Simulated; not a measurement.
# HO+ (triplet): geometry at several levels

The task, for HO+ (triplet): geometry at several levels. Charge +1. Spin multiplicity 3.

Method: the levels named in each step.

**The experiment to reproduce.**

From a printed reference work, data compilation, for the gas of HO+: rotational constant 16.781 cm⁻¹.

The runs below are set against these values where they give the same quantity.

### 1 Starting point

Bond lengths: O1–H2 1.050 Å.

As a file:

```xyz
2

O     0.0000    0.0000    0.0000
H     0.0000    0.0000    1.0496
```

### 2 A rough first relaxation, PBE-D4/def2-SVP

This run stands in another session on the same molecule. It ended at:

```xyz
2

O     0.0000    0.0000   -0.0032
H     0.0000    0.0000    1.0528
```

### 3 Relaxation, PBE0-D4/def2-TZVPP

This run stands in another session on the same molecule. It ended at:

```xyz
2

O     0.0000    0.0000    0.0087
H     0.0000    0.0000    1.0409
```

### 4 Relaxation, CCSD(T)/cc-pV(T+d)Z

File input.yaml:

```yaml
crystal:
  periodic: [false, false, false]
  atoms:
    - { symbol: O, position_ang: [0.0, 0.0, 0.00871052] }
    - { symbol: H, position_ang: [0.0, 0.0, 1.04091948] }
magnetization:
  spin_polarized: true
  initial_magnetization: 2
total_charge: 1
basis:
  gaussian: { orbitals: "cc-pV(T+d)Z.json" }
correlation:
  method: ccsd_t
scf:
  omitted_lower_state_checks: [cluster_reference]
relax:
  f_tol: 0.002
  max_steps: 40
```

The run is started by

```sh
> dft run input.yaml --threads 2 --pin off --max-ram 5120MiB --backend cpu --events-out ev --progress --plain --runs-dir out
```

What it wrote (excerpt; [...] marks lines left out):

```text
Warning: RAYON_NUM_THREADS=2 ignored (pool sized by the plan → 2); use --threads N
[...]
Functional definition: HF
[...]
305 factors; integrals over basis functions are off by at most 3.3e-4 eV
[...]
mean field -2040.95402016 eV, -75.0036768326 hartree, gradient 1.8e-6 eV, S^2 2.014063; 0 other end points of the search recorded, 0 dependent functions left out
1 core orbitals not correlated: weight in the atoms' cores, before any rotation towards them, 1.000 or more for the frozen orbitals, at most 0.000 for the correlated occupied ones
reference -2040.95402016 eV, -75.0036768326 hartree; 4, 2 occupied and 39, 41 virtual orbitals, 305 factors
second order -3.92450147 eV of doubles, -0.00000000 eV of singles
cycle   1  -4.29022136 eV  change   -3.7e-1 eV  update   3.1e-2
[...]
perturbative correction -0.08441665 eV, -0.0031022545 hartree
[...]
relax step   1: F+E_penalty+E_count = -2045.45928278 eV  Δ(F+E_penalty+E_count) = +0.000e0 eV  max|allowed force component| = 6.885e-2 eV/Å  Δτ_max = 0.0000 Å  (32 SCF iters, accepted)
[...]
relax step   2: F+E_penalty+E_count = -2045.45934208 eV  Δ(F+E_penalty+E_count) = -5.930e-5 eV  max|allowed force component| = 2.700e-2 eV/Å  Δτ_max = 0.0006 Å  (19 SCF iters, accepted)
[...]
relax step   3: F+E_penalty+E_count = -2045.45935283 eV  Δ(F+E_penalty+E_count) = -1.075e-5 eV  max|allowed force component| = 1.352e-4 eV/Å  Δτ_max = 0.0004 Å  (20 SCF iters, accepted)
[...]
305 factors; integrals over basis functions are off by at most 3.3e-4 eV
[...]
mean field -2040.95571171 eV, -75.0037389958 hartree, gradient 4.6e-6 eV, S^2 2.013982; 1 other end points of the search recorded, 0 dependent functions left out
1 core orbitals not correlated: weight in the atoms' cores, before any rotation towards them, 1.000 or more for the frozen orbitals, at most 0.000 for the correlated occupied ones
reference -2040.95571171 eV, -75.0037389958 hartree; 4, 2 occupied and 39, 41 virtual orbitals, 305 factors
second order -3.92336030 eV of doubles, -0.00000000 eV of singles
[...]
cycle  10  -4.41936353 eV  change   -8.1e-7 eV  update   1.1e-6
perturbative correction -0.08427761 eV, -0.0030971449 hartree
[...]
Total energy: -2045.45935284 eV, -75.1692447548 hartree
Atom 0 at     0.000000    -0.000000     0.009729 Å, force    -0.000000     0.000000    -0.000135 eV/Å
Atom 1 at    -0.000000     0.000000     1.039901 Å, force     0.000000     0.000000     0.000135 eV/Å
Dipole moment:    -0.000000    -0.000000     0.419361 e Å
Checks for a lower state left out: cluster_reference
```

It took 7.6 s on 2 threads of Intel Xeon Platinum 8259CL at 2.50GHz (Skylake/Cascade Lake), shared host; peak memory 0.17 GiB.

Step by step:

| step | energy from step 1 (eV) | largest force component (eV/Å) |
| --- | --- | --- |
| 1 | 0.0000 | 0.0689 |
| 2 | -0.0001 | 0.0270 |
| 3 | -0.0001 | 0.0001 |

Step 1 is the start.

Before: Bond lengths: O1–H2 1.032 Å.

After: Bond lengths: O1–H2 1.030 Å.

### 5 Relaxation, CCSD(T)/cc-pwCVTZ, all electrons

File input.yaml:

```yaml
crystal:
  periodic: [false, false, false]
  atoms:
    - { symbol: O, position_ang: [0.0, 0.0, 0.00972898] }
    - { symbol: H, position_ang: [0.0, 0.0, 1.03990102] }
magnetization:
  spin_polarized: true
  initial_magnetization: 2
total_charge: 1
basis:
  gaussian: { orbitals: cc-pwCVTZ.json }
correlation:
  method: ccsd_t
  frozen_orbitals: { H: 0, O: 0 }
scf:
  omitted_lower_state_checks: [cluster_reference]
relax:
  f_tol: 0.002
  max_steps: 40
```

The run is started by

```sh
> dft run input.yaml --threads 2 --pin off --max-ram 5120MiB --backend cpu --events-out ev --progress --plain --runs-dir out
```

What it wrote (excerpt; [...] marks lines left out):

```text
Warning: RAYON_NUM_THREADS=2 ignored (pool sized by the plan → 2); use --threads N
[...]
Functional definition: HF
[...]
366 factors; integrals over basis functions are off by at most 3.1e-4 eV
[...]
mean field -2040.96141171 eV, -75.0039484668 hartree, gradient 2.1e-6 eV, S^2 2.014048; 0 other end points of the search recorded, 0 dependent functions left out
reference -2040.96141171 eV, -75.0039484668 hartree; 5, 3 occupied and 52, 54 virtual orbitals, 366 factors
second order -5.42430385 eV of doubles, -0.00000000 eV of singles
cycle   1  -5.81228579 eV  change   -3.9e-1 eV  update   3.0e-2
[...]
perturbative correction -0.09712796 eV, -0.0035693866 hartree
[...]
relax step   1: F+E_penalty+E_count = -2047.00288660 eV  Δ(F+E_penalty+E_count) = +0.000e0 eV  max|allowed force component| = 3.476e-2 eV/Å  Δτ_max = 0.0000 Å  (32 SCF iters, accepted)
[...]
relax step   3: F+E_penalty+E_count = -2047.00290448 eV  Δ(F+E_penalty+E_count) = -2.729e-6 eV  max|allowed force component| = 3.387e-5 eV/Å  Δτ_max = 0.0002 Å  (20 SCF iters, accepted)
[...]
366 factors; integrals over basis functions are off by at most 3.1e-4 eV
[...]
mean field -2040.96221670 eV, -75.0039780497 hartree, gradient 1.8e-6 eV, S^2 2.014007; 1 other end points of the search recorded, 0 dependent functions left out
reference -2040.96221670 eV, -75.0039780497 hartree; 5, 3 occupied and 52, 54 virtual orbitals, 366 factors
second order -5.42375482 eV of doubles, -0.00000000 eV of singles
[...]
cycle  10  -5.94363653 eV  change   -4.4e-7 eV  update   1.1e-6
perturbative correction -0.09705125 eV, -0.0035665678 hartree
[...]
Total energy: -2047.00290448 eV, -75.2259692314 hartree
Atom 0 at    -0.000000    -0.000000     0.010242 Å, force     0.000000    -0.000000    -0.000034 eV/Å
Atom 1 at     0.000000     0.000000     1.039388 Å, force    -0.000000     0.000000     0.000034 eV/Å
Dipole moment:     0.000000     0.000000     0.419811 e Å
Checks for a lower state left out: cluster_reference
```

Wall time 18 s (2 threads of Intel Xeon Platinum 8259CL at 2.50GHz (Skylake/Cascade Lake), shared host); peak memory 0.27 GiB.

Relaxation path:

| step | E - E(step 1) (eV) | largest force component (eV/Å) |
| --- | --- | --- |
| 1 | 0.0000 | 0.0348 |
| 2 | 0.0000 | 0.0137 |
| 3 | 0.0000 | 0.0000 |

Step 1 is the start.

Before: Bond lengths: O1–H2 1.030 Å.

After: Bond lengths: O1–H2 1.029 Å.

### 6 Relaxation, CCSD(T)/cc-pwCVQZ, all electrons

File input.yaml:

```yaml
crystal:
  periodic: [false, false, false]
  atoms:
    - { symbol: O, position_ang: [0.0, 0.0, 0.01024205] }
    - { symbol: H, position_ang: [0.0, 0.0, 1.03938795] }
magnetization:
  spin_polarized: true
  initial_magnetization: 2
total_charge: 1
basis:
  gaussian: { orbitals: cc-pwCVQZ.json }
correlation:
  method: ccsd_t
  frozen_orbitals: { H: 0, O: 0 }
scf:
  omitted_lower_state_checks: [cluster_reference]
relax:
  f_tol: 0.002
  max_steps: 40
```

The run is started by

```sh
> dft run input.yaml --threads 2 --pin off --max-ram 5120MiB --backend cpu --events-out ev --progress --plain --runs-dir out
```

What it wrote (excerpt; [...] marks lines left out):

```text
Warning: RAYON_NUM_THREADS=2 ignored (pool sized by the plan → 2); use --threads N
[...]
Functional definition: HF
[...]
766 factors; integrals over basis functions are off by at most 3.7e-4 eV
[...]
mean field -2041.10825352 eV, -75.0093448041 hartree, gradient 6.4e-7 eV, S^2 2.014168; 0 other end points of the search recorded, 0 dependent functions left out
reference -2041.10825352 eV, -75.0093448041 hartree; 5, 3 occupied and 109, 111 virtual orbitals, 766 factors
second order -5.87512559 eV of doubles, -0.00000000 eV of singles
cycle   1  -6.22300869 eV  change   -3.5e-1 eV  update   3.0e-2
[...]
perturbative correction -0.10899436 eV, -0.0040054689 hartree
[...]
relax step   1: F+E_penalty+E_count = -2047.57070308 eV  Δ(F+E_penalty+E_count) = +0.000e0 eV  max|allowed force component| = 6.275e-2 eV/Å  Δτ_max = 0.0000 Å  (31 SCF iters, accepted)
[...]
relax step   3: F+E_penalty+E_count = -2047.57076125 eV  Δ(F+E_penalty+E_count) = -8.965e-6 eV  max|allowed force component| = 1.135e-4 eV/Å  Δτ_max = 0.0004 Å  (20 SCF iters, accepted)
[...]
766 factors; integrals over basis functions are off by at most 3.7e-4 eV
[...]
mean field -2041.10969189 eV, -75.0093976631 hartree, gradient 4.4e-6 eV, S^2 2.014096; 1 other end points of the search recorded, 0 dependent functions left out
reference -2041.10969189 eV, -75.0093976631 hartree; 5, 3 occupied and 109, 111 virtual orbitals, 766 factors
second order -5.87417079 eV of doubles, -0.00000000 eV of singles
[...]
cycle  10  -6.35222328 eV  change   -8.5e-7 eV  update   1.4e-6
perturbative correction -0.10884608 eV, -0.0040000198 hartree
[...]
Total energy: -2047.57076125 eV, -75.2468375826 hartree
Atom 0 at    -0.000000     0.000000     0.011166 Å, force    -0.000000     0.000000    -0.000114 eV/Å
Atom 1 at     0.000000    -0.000000     1.038464 Å, force     0.000000    -0.000000     0.000114 eV/Å
Dipole moment:     0.000000    -0.000000     0.419410 e Å
Checks for a lower state left out: cluster_reference
```

Wall time 3.1 min (2 threads of Intel Xeon Platinum 8259CL at 2.50GHz (Skylake/Cascade Lake), shared host); peak memory 1.8 GiB.

The steps of the relaxation:

```csv
step,E - E(step 1) (eV),largest force component (eV/Å)
1,0.0000,0.0627
2,0.0000,0.0248
3,-0.0001,0.0001
```

Step 1 is the start.

Before: Bond lengths: O1–H2 1.029 Å.

After: Bond lengths: O1–H2 1.027 Å.

### 7 Geometries side by side

| level | O1–H2 (Å) | rotational constants (MHz) | CPU time |
| --- | --- | --- | --- |
| PBE0-D4/def2-TZVPP | 1.0322 | 500300 | 4.6 s |
| CCSD(T)/cc-pV(T+d)Z | 1.0302 | 502280 | 13 s |
| CCSD(T)/cc-pwCVTZ, all electrons | 1.0291 | 503290 | 33 s |
| CCSD(T)/cc-pwCVQZ, all electrons | 1.0273 | 505100 | 6.1 min |

Constants are for the commonest isotopes at the equilibrium geometry; times are CPU times of the relaxations.

### 8 Summary of results

```
                                 quantity    value
O1–H2 at CCSD(T)/cc-pwCVQZ, all electrons  1.027 Å
```

**Reading.** The O–H distance spreads over 0.005 Å, from CCSD(T)/cc-pwCVQZ, all electrons (shortest) to PBE0-D4/def2-TZVPP. The geometry at CCSD(T)/cc-pwCVQZ, all electrons gives a rotational constant B of 16.848 cm⁻¹ for the commonest isotopes; measured is 16.781 cm⁻¹ (a printed reference work, data compilation), a miss of +0.4 %. The misses by level: PBE0-D4/def2-TZVPP -0.6 % (4.6 s); CCSD(T)/cc-pV(T+d)Z -0.2 % (13 s); CCSD(T)/cc-pwCVTZ, all electrons +0.0 % (33 s); CCSD(T)/cc-pwCVQZ, all electrons +0.4 % (6.1 min).
